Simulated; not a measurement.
# C (Diamond): the cost of one run

Computed with an electronic-structure code (DFT PBEsol, scalar-relativistic, plane waves, PAW, unless a step's input says otherwise).

## Step 1: Starting point

The structure is cubic, space group Fd-3m (No. 227). The conventional cell has a = 3.554 Å, b = 3.554 Å, c = 3.554 Å, α = 90.00°, β = 90.00°, γ = 90.00°. Around C (site symmetry -43m) lie 4 C at 1.54 Å.

Coordinates:

```cif
data_structure
_symmetry_space_group_name_H-M 'P 1'
_symmetry_Int_Tables_number 1
_cell_length_a 2.5129
_cell_length_b 2.5129
_cell_length_c 2.5129
_cell_angle_alpha 60.000
_cell_angle_beta 60.000
_cell_angle_gamma 60.000
_cell_volume 11.22
loop_
_atom_site_label
_atom_site_type_symbol
_atom_site_fract_x
_atom_site_fract_y
_atom_site_fract_z
_atom_site_occupancy
C1 C 0.00000 0.00000 0.00000 1
C2 C 0.25000 0.25000 0.25000 1
```

It is the result of an earlier relaxation at this level (volume 5.61 Å³/atom; gap on the mesh: 4.07 eV).

Bulk energy on matching settings, from an earlier run: -246.6680 eV/atom.

## Step 2: Cutting the (111) slab

Miller indices refer to the conventional cell of the relaxed bulk, Fd-3m (No. 227): a = 3.554 Å, b = 3.554 Å, c = 3.554 Å, α = 90.00°, β = 90.00°, γ = 90.00°.

The slab is a (111) slab, 4.6 Å thick as cut, with 15 Å of vacuum; its outer planes are C (top) and C (bottom).

The slab as cut. Its planes from the bottom up:

| plane | atoms per cell | height over the lowest (Å) |
| --- | --- | --- |
| 1 | C | 0.00 |
| 2 | C | 0.51 |
| 3 | C | 2.05 |
| 4 | C | 2.56 |
| 5 | C | 4.10 |
| 6 | C | 4.62 |

## Step 3: Single point on the unrelaxed (111) slab

The cell repeats along c, and a dipole correction in the vacuum removes the field between the copies.

File input.yaml:

```yaml
crystal:
  lattice:
    - [2.5129226036, 0.0, 0.0]
    - [-1.2564613018, 2.1762548125, 0.0]
    - [0.0, 0.0, 19.6165336065]
  atoms:
    - { symbol: C, position: [0.0, 0.0, 0.3823305458] }
    - { symbol: C, position: [0.6666666667, 0.3333333333, 0.4084793134] }
    - { symbol: C, position: [0.6666666667, 0.3333333333, 0.4869256162] }
    - { symbol: C, position: [0.3333333333, 0.6666666667, 0.5130743838] }
    - { symbol: C, position: [0.3333333333, 0.6666666667, 0.5915206866] }
    - { symbol: C, position: [0.0, 0.0, 0.6176694542] }
basis:
  ecutwfc: 420
kpoints:
  mp_grid: { grid: [12, 12, 1] }
hamiltonian:
  xc: pbesol
scf:
  occupations: { method: gaussian, width: 0.05 }
output:
  forces: true
  stress: true
  eigenvalues: true
  write_density: true
  write_potential: true
  elf: true
  volumetric_format: npy
efield:
  axis: 3
  dipole_correction: true
```

Started as:

```sh
dft run input.yaml --threads 1 --pin off --max-ram 2560MiB --backend cpu --events-out ev --progress --plain --runs-dir out
```

Q: Estimate wall time and peak memory on 1 thread of Intel Xeon at 2.70GHz, shared host.

About 5.8 s, with a peak of 0.34 GiB.
